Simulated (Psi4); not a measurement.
# revPBE/cc-pVTZ run of GeH4 (SMILES [H][Ge]([H])([H])[H])

What is the vertical singlet–triplet gap of GeH4 at revPBE/cc-pVTZ? 

The results are computed with Psi4 1.11.

2 further runs of the same task are left out: 2 set aside as unsound or not needed.

**What is known from experiment.**

All the values below are taken from reference works and serve as general checks on a calculation rather than fine tests.

The Ge-H bond length of the tetrahedral molecule is given as 1.5251 Å, from infrared and Raman spectroscopy [2], and as 1.527 Å [1]. The two differ by about 0.002 Å, so either can serve as the reference for a computed geometry.

The fundamentals from vibrational spectroscopy are ν1 (a1) at 2106 cm⁻¹, ν2 (e) at 930.9 cm⁻¹, ν3 (t2) at 2113.6 cm⁻¹ and ν4 (t2) at 819.3 cm⁻¹ [3]. The antisymmetric stretch is also listed at 2114 cm⁻¹ [1]. In these older values the two stretches lie about 8 cm⁻¹ apart; later high-resolution work puts them closer still, within roughly 1 cm⁻¹, so their order is a poor test of a harmonic calculation. Against a static calculation, zero-point motion lengthens the bond by roughly 0.01 Å, and anharmonicity lowers the stretching fundamentals by roughly 80 cm⁻¹ from their harmonic values.

Soft X-ray absorption shows Ge 3p excitation lines at 124.7 and 129.7 eV [4]. These compare with energies of core-excited states, not with ground-state orbital energies.

The ⁷³Ge NMR shift is −283.7 ppm relative to Me4Ge [5], probably measured in the liquid or in solution rather than in the gas, so it is only a rough guide for the free molecule; a computed counterpart needs the shielding of both molecules at the same level of theory.

Two energies call for caution. The proton affinity, for formation of GeH5⁺, is 166.2 kcal/mol from work of 1980 [6]; it is tied to the scale of its time, and the later scale is higher. The first ionisation potential is listed as 11.33 eV [6], an old onset value well above the adiabatic threshold of about 10.5 eV from later photoionisation work, and it is not a sound reference for an adiabatic calculation.

Sources

[1] a printed reference work, on XH stretching frequencies of simple hydrides
[2] a printed reference work, on gas-phase molecular structures, bond lengths and angles
[3] a printed reference work, on vibrational frequencies of small polyatomic molecules
[4] a printed reference work, on synchrotron absorption and photoionization spectroscopy of molecules
[5] a printed reference work, on NMR chemical shifts of germanium, tin and lead
[6] a printed reference work, on gas-phase ion energetics and ionization potentials

This is context; the session makes no direct comparison.

## Step 1: The structure to begin with

GeH4: 5 atoms, total charge 0, spin state singlet. As SMILES, `[H][Ge]([H])([H])[H]`. The shape comes from GFN2-xTB, which is rough for such elements, and wasn't checked as a minimum.

Bond lengths: Ge1–H2 1.482 Å, Ge1–H3 1.483 Å, Ge1–H4 1.482 Å, Ge1–H5 1.483 Å. Angles: H2–Ge1–H3 109.4°, H2–Ge1–H4 109.5°, H2–Ge1–H5 109.5°, H3–Ge1–H4 109.6°, H3–Ge1–H5 109.5°, H4–Ge1–H5 109.4°.

## Step 2: The energy at revPBE/cc-pVTZ

geh4.json reads:

```json
{
 "schema_name": "qcschema_input",
 "schema_version": 1,
 "molecule": {
  "schema_name": "qcschema_molecule",
  "schema_version": 2,
  "symbols": ["Ge", "H", "H", "H", "H"],
  "geometry": [0.00022677, 0.00083148, -0.00041574, 0.02169406, -0.03429853, 2.80042294, 2.63597897, 0.01895395, -0.9514771, -1.3371891, 2.29403303, -0.89501209, -1.32071069, -2.27951993, -0.95351801],
  "molecular_charge": 0,
  "molecular_multiplicity": 1,
  "fix_symmetry": "c1"
 },
 "driver": "energy",
 "model": {
  "method": "revpbe",
  "basis": "cc-pVTZ"
 },
 "keywords": {
  "puream": true,
  "e_convergence": 1e-09,
  "d_convergence": 1e-08,
  "scf_type": "pk",
  "dft_radial_points": 99,
  "dft_spherical_points": 590,
  "scf_properties": ["DIPOLE", "QUADRUPOLE", "LOWDIN_CHARGES"]
 }
}
```

Run with:

```sh
$ psi4 --qcschema geh4.json -n 1 --memory 1600MB
```

stdout:

```text
[...]
  Running in c1 symmetry.
[...]
  Nuclear repulsion =   46.996950828299795
[...]
  Multiplicity = 1
[...]
  Nalpha       = 18
  Nbeta        = 18
[...]
    Number of basis functions: 99
[...]
   @RKS iter   1: -2077.72433228352702   -1.43577e+00   2.40857e-02 DIIS/ADIIS
[...]
   @RKS iter  10: -2079.25894987838001   -4.54747e-12   1.79455e-09 DIIS
[...]
    Orbital Energies [Eh]
    ---------------------
    Doubly Occupied:
       1A   -397.080763     2A    -49.169815     3A    -43.773905
       4A    -43.773903     5A    -43.773900     6A     -5.967428
       7A     -4.179344     8A     -4.179337     9A     -4.179331
      10A     -1.086224    11A     -1.086217    12A     -1.086213
      13A     -1.083017    14A     -1.083008    15A     -0.517192
      16A     -0.309323    17A     -0.309146    18A     -0.309045
[...]
  @RKS Final Energy: -2079.25894987838001
   => Energetics <=
    Nuclear Repulsion Energy =             46.9969508282997950
    One-Electron Energy =               -2990.2463533574082248
    Two-Electron Energy =                 944.3378359475576644
    DFT Exchange-Correlation Energy =     -80.3473832968291646
    Empirical Dispersion Energy =           0.0000000000000000
    VV10 Nonlocal Energy =                  0.0000000000000000
    Total Energy =                      -2079.2589498783800082
[...]
 Multipole Moments:
 ------------------------------------------------------------------------------------
     Multipole            Electronic (a.u.)      Nuclear  (a.u.)        Total (a.u.)
 ------------------------------------------------------------------------------------
 L = 1.  Multiply by 2.5417464519 to convert [e a0] to [Debye]
 Dipole X            :          0.0007662           -0.0006061            0.0001601
 Dipole Y            :          0.0030353           -0.0022224            0.0008129
 Dipole Z            :         -0.0013544            0.0011112           -0.0002432
 Magnitude           :                                                    0.0008634
 L = 2.  Multiply by 1.3450342976 to convert [e a0^2] to [Debye ang]
 Quadrupole XX       :        -25.8066781           10.4812075          -15.3254706
 Quadrupole XY       :          0.0067769           -0.0077504           -0.0009736
[...]
```

The result, in JSON:

```text
{
 "driver": "energy",
 "model": {
  "method": "revpbe",
  "basis": "cc-pVTZ"
 },
 "success": true,
 "return_result": -2079.25894987838,
 "properties": {
  "calcinfo_nbasis": 99,
  "calcinfo_nmo": 99,
  "calcinfo_nalpha": 18,
  "calcinfo_nbeta": 18,
  "calcinfo_natom": 5,
  "nuclear_repulsion_energy": 46.996950828299795,
  "return_energy": -2079.25894987838,
  "scf_one_electron_energy": -2990.246353357408,
  "scf_two_electron_energy": 944.3378359475577,
  "scf_xc_energy": -80.34738329682916,
  "scf_dipole_moment": [0.00016007049855440436, 0.0008128692181572916, -0.00024316188369316594],
  "scf_total_energy": -2079.25894987838,
  "scf_iterations": 10
 }
}
```

Wall time 27 s (1 thread of Intel Xeon Platinum 8488C (Sapphire Rapids), shared host); peak memory 1.6 GiB.

## Step 3: The triplet: energy and gradient at U-revPBE/cc-pVTZ

geh4.json, as its differences from that of step 2:

```diff
@@ -9,6 +9,6 @@
   "molecular_charge": 0,
-  "molecular_multiplicity": 1,
+  "molecular_multiplicity": 3,
   "fix_symmetry": "c1"
  },
- "driver": "energy",
+ "driver": "gradient",
  "model": {
@@ -18,2 +18,3 @@
  "keywords": {
+  "reference": "uks",
   "puream": true,
@@ -24,3 +25,4 @@
   "dft_spherical_points": 590,
-  "scf_properties": ["DIPOLE", "QUADRUPOLE", "LOWDIN_CHARGES"]
+  "maxiter": 200,
+  "scf_properties": ["MAYER_INDICES", "LOWDIN_CHARGES", "DIPOLE"]
  }
```

Run with:

```sh
$ psi4 --qcschema geh4.json -n 1 --memory 1600MB
```

stdout:

```text
[...]
  Running in c1 symmetry.
[...]
  Nuclear repulsion =   46.996950828299795
[...]
  Multiplicity = 3
[...]
  Nalpha       = 19
  Nbeta        = 17
[...]
    Number of basis functions: 99
[...]
   @UKS iter   1: -2077.52258656574213   -1.23402e+00   2.34192e-02 DIIS/ADIIS
[...]
   @UKS iter  29: -2078.94760934066289   -9.54969e-12   7.48048e-09 DIIS
[...]
   @S^2 Observed:                2.001853219E+00
[...]
    Orbital Energies [Eh]
    ---------------------
    Alpha Occupied:
       1A   -397.120356     2A    -49.209052     3A    -43.815684
       4A    -43.812177     5A    -43.812171     6A     -6.007443
       7A     -4.226452     8A     -4.215943     9A     -4.215934
      10A     -1.134207    11A     -1.127877    12A     -1.127861
      13A     -1.120060    14A     -1.120039    15A     -0.580385
      16A     -0.406313    17A     -0.340329    18A     -0.339863
      19A     -0.033264
    Alpha Virtual:
      20A     -0.006285    21A     -0.006122    22A      0.007991
      23A      0.105388    24A      0.126821    25A      0.126938
[...]
  @UKS Final Energy: -2078.94760934066289
   => Energetics <=
    Nuclear Repulsion Energy =             46.9969508282997950
    One-Electron Energy =               -2988.5724398548045428
    Two-Electron Energy =                 942.9224262886721135
    DFT Exchange-Correlation Energy =     -80.2945466028301524
    Empirical Dispersion Energy =           0.0000000000000000
    VV10 Nonlocal Energy =                  0.0000000000000000
    Total Energy =                      -2078.9476093406628934
[...]
 Multipole Moments:
 ------------------------------------------------------------------------------------
     Multipole            Electronic (a.u.)      Nuclear  (a.u.)        Total (a.u.)
 ------------------------------------------------------------------------------------
 L = 1.  Multiply by 2.5417464519 to convert [e a0] to [Debye]
 Dipole X            :         -0.3861981           -0.0006061           -0.3868043
 Dipole Y            :         -0.6608447           -0.0022224           -0.6630671
 Dipole Z            :         -0.2815857            0.0011112           -0.2804745
 Magnitude           :                                                    0.8172769
[...]
  -Total Gradient:
     Atom            X                  Y                   Z
    ------   -----------------  -----------------  -----------------
       1       -0.080051711953    -0.137381400452    -0.057747303115
       2        0.005934921627     0.010955113244    -0.025363669446
       3       -0.021708403048     0.010403263042     0.014582375436
       4        0.020495714057    -0.013597013918     0.014108677348
       5        0.075329705572     0.129619842314     0.054420322794
[...]
```

The result, in JSON:

```text
{
 "driver": "gradient",
 "model": {
  "method": "revpbe",
  "basis": "cc-pVTZ"
 },
 "success": true,
 "return_result": [-0.08005171195348543, -0.13738140045187175, -0.05774730311521763, 0.005934921626792612, 0.010955113243526549, -0.025363669445791936, -0.021708403047717928, 0.010403263042226232, 0.014582375435667642, 0.020495714056521425, -0.01359701391839227, 0.014108677348137262, 0.07532970557171072, 0.12961984231389168, 0.05442032279384605],
 "properties": {
  "calcinfo_nbasis": 99,
  "calcinfo_nmo": 99,
  "calcinfo_nalpha": 19,
  "calcinfo_nbeta": 17,
  "calcinfo_natom": 5,
  "nuclear_repulsion_energy": 46.996950828299795,
  "return_energy": -2078.947609340663,
  "return_gradient": [-0.08005171195348543, -0.13738140045187175, -0.05774730311521763, 0.005934921626792612, 0.010955113243526549, -0.025363669445791936, -0.021708403047717928, 0.010403263042226232, 0.014582375435667642, 0.020495714056521425, -0.01359701391839227, 0.014108677348137262, 0.07532970557171072, 0.12961984231389168, 0.05442032279384605],
  "scf_one_electron_energy": -2988.5724398548045,
  "scf_two_electron_energy": 942.9224262886721,
  "scf_xc_energy": -80.29454660283015,
  "scf_dipole_moment": [-0.3868042621907085, -0.6630671473229578, -0.2804744812316845],
  "scf_total_energy": -2078.947609340663,
  "scf_total_gradient": [-0.08005171195348543, -0.13738140045187175, -0.05774730311521763, 0.005934921626792612, 0.010955113243526549, -0.025363669445791936, -0.021708403047717928, 0.010403263042226232, 0.014582375435667642, 0.020495714056521425, -0.01359701391839227, 0.014108677348137262, 0.07532970557171072, 0.12961984231389168, 0.05442032279384605],
  "scf_iterations": 29
 }
}
```

Run time: 2 min. Hardware: 1 thread of Intel Xeon Platinum 8488C (Sapphire Rapids), shared host; peak memory 1.6 GiB.

## Step 4: Results

At revPBE/cc-pVTZ:

| quantity | value |
| --- | --- |
| singlet: total energy | -2079.25895 Eh |
| singlet: dipole moment | 0.00 D |
| singlet: HOMO energy | -8.41 eV |
| singlet: LUMO energy | 0.69 eV |
| singlet: HOMO–LUMO gap | 9.10 eV |
| triplet: total energy | -2078.94761 Eh |
| triplet: dipole moment | 2.08 D |
| triplet: HOMO energy (highest over α and β) | -0.91 eV |
| triplet: ⟨S²⟩ | 2.002 |
| triplet: largest force on an atom | 8.699 eV/Å |
| vertical energy of the triplet above the singlet | 8.472 eV |

**Reading.** At this shape the triplet lies 8.47 eV (195 kcal/mol) above the singlet.
